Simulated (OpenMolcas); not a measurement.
**A workflow on HS (SMILES [SH])**

Aim: the energy (UHF/3-21G), then the energy (CASSCF(3,3)/3-21G), then a single-point energy (CASPT2(3,3)/3-21G), then a single-point energy (SC-NEVPT2(3,3)/3-21G), then a single-point energy (MRCI(3,3)/3-21G) of HS. 

The results are computed with OpenMolcas 26.06.

2 further runs of the same task are left out: 1 that didn't finish, 1 set aside as unsound or not needed.

**What is known from experiment.**

HS is a diatomic radical with a single S–H σ bond and an unpaired electron in a π orbital that is essentially a sulfur 3p lone-pair orbital. All values here are taken from reference works.

The ground-state bond length is 1.341 Å [9], in line with the usual equilibrium distance. The harmonic frequency of the same state is 2697.0 cm⁻¹ [9]; this is an older value, and later measurements run from about the same figure to some 15 cm⁻¹ above it. The bond dissociation energy D₀ is given as 3.53 eV [8], which is low against the usual value of about 3.6 eV. As a D₀, it is smaller than the well depth of a calculated potential curve by the zero-point energy, about 0.17 eV.

The bond is only weakly polar, with a dipole moment of 0.758 D [7].

Removing an electron from the π shell takes 10.4219 ± 0.0004 eV [4]. Adding one fills that shell and gives closed-shell HS⁻; the electron affinity is listed as 2.319 ± 0.01 eV [5] and as 2.314 eV [6], a difference that lies within the uncertainty of the first.

For the gas-phase enthalpy of formation, the values are 143.0 ± 0.8 kJ/mol at 298 K [3], 138.5 ± 8 kJ/mol at 298 K [2] and 145 ± 20 kJ/mol [1]. They span 6.5 kJ/mol and agree within their uncertainties, the first being much the most tightly bounded.

Sources

[1] a printed reference work, on thermochemical and electrochemical data tables
[2] a printed reference work, on heats of formation of free radicals
[3] a printed reference work, on enthalpies of formation of free radicals
[4] a printed reference work, on ionisation energies of gas-phase atoms and small molecules
[5] a printed reference work, on electron affinities from negative-ion charge transfer reactions
[6] a printed reference work, on electron affinities and ionization of atoms and molecules
[7] a printed reference work, on electric dipole moments of small molecules
[8] a printed reference work, on spectroscopic constants of diatomic molecules
[9] a printed reference work, on ab initio calculations of small molecule properties

The runs below aren't set against these values.

## Step 1: Starting point

The species is HS (2 atoms), meant as a doublet with charge 0. SMILES: `[SH]`. The S1–H2 distance was set to 3.326 Å, away from the relaxed value.

## Step 2: The energy at UHF/3-21G (run 1)

The input, step1.input:

```
&GATEWAY
BasLib
$CurrDir
Coord
2
bohr
S      4.29360893    -1.40348636     2.20792010
H     -1.07338334     0.35086545    -0.55197010
Basis
3-21G
Group
NoSym
&SEWARD
&SCF
UHF
Spin
2
Scramble
0.25
PrOrbitals
1 1
```

The basis set 3-21G is read from a file made from the Basis Set Exchange's data (not shown).

Command:

```sh
$ export MOLCAS_MEM=1860
$ pymolcas step1.input > step1.log
```

Standard output:

```text
--- Start Module: gateway ---
[...]
--- Stop Module: gateway /rc=_RC_ALL_IS_WELL_ ---
--- Start Module: seward ---
[...]
      Basis functions           15
--- Stop Module: seward /rc=_RC_ALL_IS_WELL_ ---
--- Start Module: scf ---
[...]
       Convergence after  14 Iterations
[...]
::    Total SCF energy                               -396.0481516517
[...]
      Total spin, S                                     0.9112234670
[...]
      Total electronic charge=   17.000000
      Total            charge=   -0.000000
[...]
      Dipole Moment (debye):
      Origin of the operator (angstrom)=    2.1853   -0.7143    1.1238
                   X= -2.9629E-02               Y=  9.6846E-03               Z= -1.5236E-02           Total=  3.4696E-02
      Quadrupole Moment (debye*angstrom):
[...]
--- Stop Module: scf /rc=_RC_ALL_IS_WELL_ ---
[...]
```

Run time: 1.7 s. Hardware: 1 thread of Intel Xeon Platinum 8488C (Sapphire Rapids), shared host; peak memory 0.37 GiB.

## Step 3: A single-point energy at CASSCF(3,3)/3-21G (run 2)

The input, step2.inp:

```
* HS CASSCF

&GATEWAY
 BasLib
 $CurrDir
 Coord
 2
 bohr
 S      4.29360893    -1.40348636     2.20792010
 H     -1.07338334     0.35086545    -0.55197010
 Basis
 3-21G
 Group
 NoSym

&SEWARD

&RASSCF
 FileOrb
 $CurrDir/step1.UnaOrb
 Spin
 2
 Nactel
 3 0 0
 Inactive
 7
 Ras2
 3
 OrbListing
 Nothing
 OrbAppear
 Compact
```

The basis set 3-21G is read from a file made from the Basis Set Exchange's data (not shown).

Command:

```sh
$ export MOLCAS_MEM=1860
$ pymolcas step2.inp > step2.log
```

Standard output:

```text
--- Start Module: gateway ---
[...]
--- Stop Module: gateway /rc=_RC_ALL_IS_WELL_ ---
--- Start Module: seward ---
[...]
      Basis functions           15
--- Stop Module: seward /rc=_RC_ALL_IS_WELL_ ---
--- Start Module: rasscf ---
[...]
      Number of active orbitals                  3
[...]
      Spin quantum number                      0.5
[...]
      Active orbitals                            3
[...]
      Number of CSFs                             8
[...]
      Number of root(s) required                 1
[...]
      Convergence after  6 iterations
[...]
      printout of CI-coefficients larger than  0.05 for root  1
      energy=    -396.048604
      conf/sym  111     Coeff  Weight
             1  2u0  -0.67808 0.45980
             4  udu  -0.41385 0.17127
             6  uud  -0.23894 0.05709
             8  0u2  -0.55842 0.31184
      Natural orbitals and occupation numbers for root  1
      sym 1:   1.147963   1.000000   0.852037
      ************************************************************************************************************************
      *                                                    Final results                                                     *
[...]
::    RASSCF root number  1 Total energy:   -396.04860387
[...]
      Total electronic charge=   17.000000
      Total            charge=   -0.000000
[...]
      Dipole Moment (debye):
      Origin of the operator (angstrom)=    2.1853   -0.7143    1.1238
                   X= -3.4557E-02               Y=  1.1295E-02               Z= -1.7769E-02           Total=  4.0466E-02
      Quadrupole Moment (debye*angstrom):
[...]
--- Stop Module: rasscf /rc=_RC_ALL_IS_WELL_ ---
[...]
```

Wall time 1.6 s (1 thread of Intel Xeon Platinum 8488C (Sapphire Rapids), shared host); peak memory 0.37 GiB.

## Step 4: A single-point energy at CASPT2(3,3)/3-21G (run 3)

The input, step3.inp:

```
&GATEWAY
  BasLib=$CurrDir
  Coord
  2
  bohr
  S      4.29360893    -1.40348636     2.20792010
  H     -1.07338334     0.35086545    -0.55197010
  Basis=3-21G
  Group=NoSym

&SEWARD

&RASSCF
  FileOrb=$CurrDir/step2.RasOrb
  Spin=2
  Nactel=3 0 0
  Inactive=7
  Ras2=3
  OrbListing=Nothing
  OrbAppear=Compact

&CASPT2
  Imaginary=0.1
  Frozen=5
```

The basis set 3-21G is read from a file made from the Basis Set Exchange's data (not shown).

Command:

```sh
$ export MOLCAS_MEM=1860
$ pymolcas step3.inp > step3.log
```

Standard output:

```text
--- Start Module: gateway ---
[...]
--- Stop Module: gateway /rc=_RC_ALL_IS_WELL_ ---
[...]
      Basis functions           15
[...]
--- Start Module: rasscf ---
[...]
      Number of active orbitals                  3
[...]
      Spin quantum number                      0.5
[...]
      Active orbitals                            3
[...]
      Number of CSFs                             8
[...]
      Number of root(s) required                 1
[...]
      Convergence after  4 iterations
[...]
      printout of CI-coefficients larger than  0.05 for root  1
      energy=    -396.048604
      conf/sym  111     Coeff  Weight
             1  2u0  -0.67808 0.45980
             4  udu  -0.41385 0.17127
             6  uud  -0.23894 0.05709
             8  0u2  -0.55842 0.31184
      Natural orbitals and occupation numbers for root  1
      sym 1:   1.147963   1.000000   0.852037
      ************************************************************************************************************************
      *                                                    Final results                                                     *
[...]
::    RASSCF root number  1 Total energy:   -396.04860387
[...]
      Total electronic charge=   17.000000
      Total            charge=   -0.000000
[...]
      Dipole Moment (debye):
      Origin of the operator (angstrom)=    2.1853   -0.7143    1.1238
                   X= -3.4557E-02               Y=  1.1295E-02               Z= -1.7770E-02           Total=  4.0467E-02
      Quadrupole Moment (debye*angstrom):
[...]
--- Stop Module: rasscf /rc=_RC_ALL_IS_WELL_ ---
--- Start Module: caspt2 ---
[...]
 ###    WARNING: User changed nr of frozen orbitals.                         ###
 ###############################################################################
[...]
      E2 (Variational):          -0.0214081291
      Total energy:            -396.0700120034
[...]
      Reference weight:           0.99087
[...]
::    CASPT2 Root  1     Total energy:   -396.07001200
[...]
--- Stop Module: caspt2 /rc=_RC_ALL_IS_WELL_ ---
[...]
```

Run time: 1.7 s. Hardware: 1 thread of Intel Xeon Platinum 8488C (Sapphire Rapids), shared host; peak memory 0.37 GiB.

## Step 5: A single-point energy at SC-NEVPT2(3,3)/3-21G (run 4)

The input, step4.input:

```
&GATEWAY
  BasLib = $CurrDir
  Coord
  2
  bohr
  S      4.29360893    -1.40348636     2.20792010
  H     -1.07338334     0.35086545    -0.55197010
  Basis = 3-21G
  Group = NoSym

&SEWARD

&RASSCF
  FileOrb = $CurrDir/step2.RasOrb
  Spin = 2
  Nactel = 3 0 0
  Inactive = 7
  Ras2 = 3
  OrbListing = Nothing
  OrbAppear = Compact

&CASPT2
  SC-NEVPT2
  Frozen = 5
```

The basis set 3-21G is read from a file made from the Basis Set Exchange's data (not shown).

Command:

```sh
$ export MOLCAS_MEM=1860
$ pymolcas step4.input > step4.log
```

Standard output:

```text
--- Start Module: gateway ---
[...]
--- Stop Module: gateway /rc=_RC_ALL_IS_WELL_ ---
[...]
      Basis functions           15
[...]
--- Start Module: rasscf ---
[...]
      Number of active orbitals                  3
[...]
      Spin quantum number                      0.5
[...]
      Active orbitals                            3
[...]
      Number of CSFs                             8
[...]
      Number of root(s) required                 1
[...]
      Convergence after  4 iterations
[...]
      printout of CI-coefficients larger than  0.05 for root  1
      energy=    -396.048604
      conf/sym  111     Coeff  Weight
             1  2u0  -0.67808 0.45980
             4  udu  -0.41385 0.17127
             6  uud  -0.23894 0.05709
             8  0u2  -0.55842 0.31184
      Natural orbitals and occupation numbers for root  1
      sym 1:   1.147963   1.000000   0.852037
      ************************************************************************************************************************
      *                                                    Final results                                                     *
[...]
::    RASSCF root number  1 Total energy:   -396.04860387
[...]
      Total electronic charge=   17.000000
      Total            charge=   -0.000000
[...]
      Dipole Moment (debye):
      Origin of the operator (angstrom)=    2.1853   -0.7143    1.1238
                   X= -3.4557E-02               Y=  1.1295E-02               Z= -1.7770E-02           Total=  4.0467E-02
      Quadrupole Moment (debye*angstrom):
[...]
--- Stop Module: rasscf /rc=_RC_ALL_IS_WELL_ ---
--- Start Module: caspt2 ---
[...]
 ###    WARNING: User changed nr of frozen orbitals.                         ###
 ###############################################################################
[...]
      E2 (Variational):          -0.0205850216
[...]
      E2 (Variational):          -0.0205755942
      Total energy:            -396.0691794684
[...]
      Reference weight:           0.99159
[...]
::    SC-NEVPT2 Root  1     Total energy:   -396.06917947
[...]
--- Stop Module: caspt2 /rc=_RC_ALL_IS_WELL_ ---
[...]
```

Run time: 1.7 s. Hardware: 1 thread of Intel Xeon Platinum 8488C (Sapphire Rapids), shared host; peak memory 0.37 GiB.

## Step 6: The energy at MRCI(3,3)/3-21G (run 5)

The input, step5.input:

```
* HS MRCI

&gateway
  baslib=$CurrDir
  coord
  2
  bohr
  S      4.29360893    -1.40348636     2.20792010
  H     -1.07338334     0.35086545    -0.55197010
  basis=3-21G
  group=NoSym

&seward

&rasscf
  fileorb=$CurrDir/step2.RasOrb
  spin=2
  nactel=3 0 0
  inactive=7
  ras2=3
  orblisting=Nothing
  orbappear=Compact

&motra
  lumorb
  frozen=5

&guga
  electrons=7
  spin=2
  inactive=2
  active=3
  ciall=1

&mrci
  sdci
```

The basis set 3-21G is read from a file made from the Basis Set Exchange's data (not shown).

Command:

```sh
$ export MOLCAS_MEM=1860
$ pymolcas step5.input > step5.log
```

Standard output:

```text
--- Start Module: gateway ---
[...]
--- Stop Module: gateway /rc=_RC_ALL_IS_WELL_ ---
[...]
      Basis functions           15
[...]
      Number of active orbitals                  3
[...]
      Spin quantum number                      0.5
[...]
      Active orbitals                            3
[...]
      Number of CSFs                             8
[...]
      Number of root(s) required                 1
[...]
      Convergence after  4 iterations
[...]
      printout of CI-coefficients larger than  0.05 for root  1
      energy=    -396.048604
      conf/sym  111     Coeff  Weight
             1  2u0  -0.67808 0.45980
             4  udu  -0.41385 0.17127
             6  uud  -0.23894 0.05709
             8  0u2  -0.55842 0.31184
      Natural orbitals and occupation numbers for root  1
      sym 1:   1.147963   1.000000   0.852037
      ************************************************************************************************************************
      *                                                    Final results                                                     *
[...]
::    RASSCF root number  1 Total energy:   -396.04860387
[...]
      Dipole Moment (debye):
      Origin of the operator (angstrom)=    2.1853   -0.7143    1.1238
                   X= -3.4557E-02               Y=  1.1295E-02               Z= -1.7770E-02           Total=  4.0467E-02
      Quadrupole Moment (debye*angstrom):
[...]
      *** WARNING: Default frozen orbitals is overwritten by user input.
      *** Default values:   5
[...]
--- Start Module: guga ---
[...]
--- Stop Module: guga /rc=_RC_ALL_IS_WELL_ ---
--- Start Module: mrci ---
[...]
       (But an ACPF correction will be computed)
       USE THE DEFAULT ACPF G-VALUE GFAC=  0.28571428571428570
[...]
                      CI ENERGY:  -396.07495324
[...]
                ACPF CORRECTION:    -0.00026815
[...]
      Total electronic charge=   17.000000
      Total            charge=   -0.000000
[...]
     ACPF CORRECTION:     -0.00026815
[...]
  CI State   1     Total energy:   -396.07495324     QDav:     -0.00037694     QACPF:     -0.00026815
[...]
--- Stop Module: mrci /rc=_RC_ALL_IS_WELL_ ---
[...]
```

It took 1.8 s on 1 thread of Intel Xeon Platinum 8488C (Sapphire Rapids), shared host; peak memory 0.37 GiB.

## Step 7: What came out

```
                                                   quantity          value
                             run 1, UHF/3-21G: total energy  -396.04815 Eh
                            run 1, UHF/3-21G: dipole moment         0.03 D
       run 1, UHF/3-21G: HOMO energy (highest over α and β)       -9.93 eV
        run 1, UHF/3-21G: LUMO energy (lowest over α and β)        0.39 eV
                                     run 1, UHF/3-21G: ⟨S²⟩          1.742
                     run 2, CASSCF(3,3)/3-21G: total energy  -396.04860 Eh
   run 2, CASSCF(3,3)/3-21G: dipole moment (CASSCF density)         0.04 D
                     run 3, CASPT2(3,3)/3-21G: total energy  -396.07001 Eh
   run 3, CASPT2(3,3)/3-21G: dipole moment (CASSCF density)         0.04 D
                  run 4, SC-NEVPT2(3,3)/3-21G: total energy  -396.06918 Eh
run 4, SC-NEVPT2(3,3)/3-21G: dipole moment (CASSCF density)         0.04 D
                       run 5, MRCI(3,3)/3-21G: total energy  -396.07495 Eh
     run 5, MRCI(3,3)/3-21G: dipole moment (CASSCF density)         0.04 D
```

**Reading.** ⟨S²⟩ (run 1, UHF/3-21G) is 1.74 where a pure doublet has 0.75: the reference is spin-contaminated.
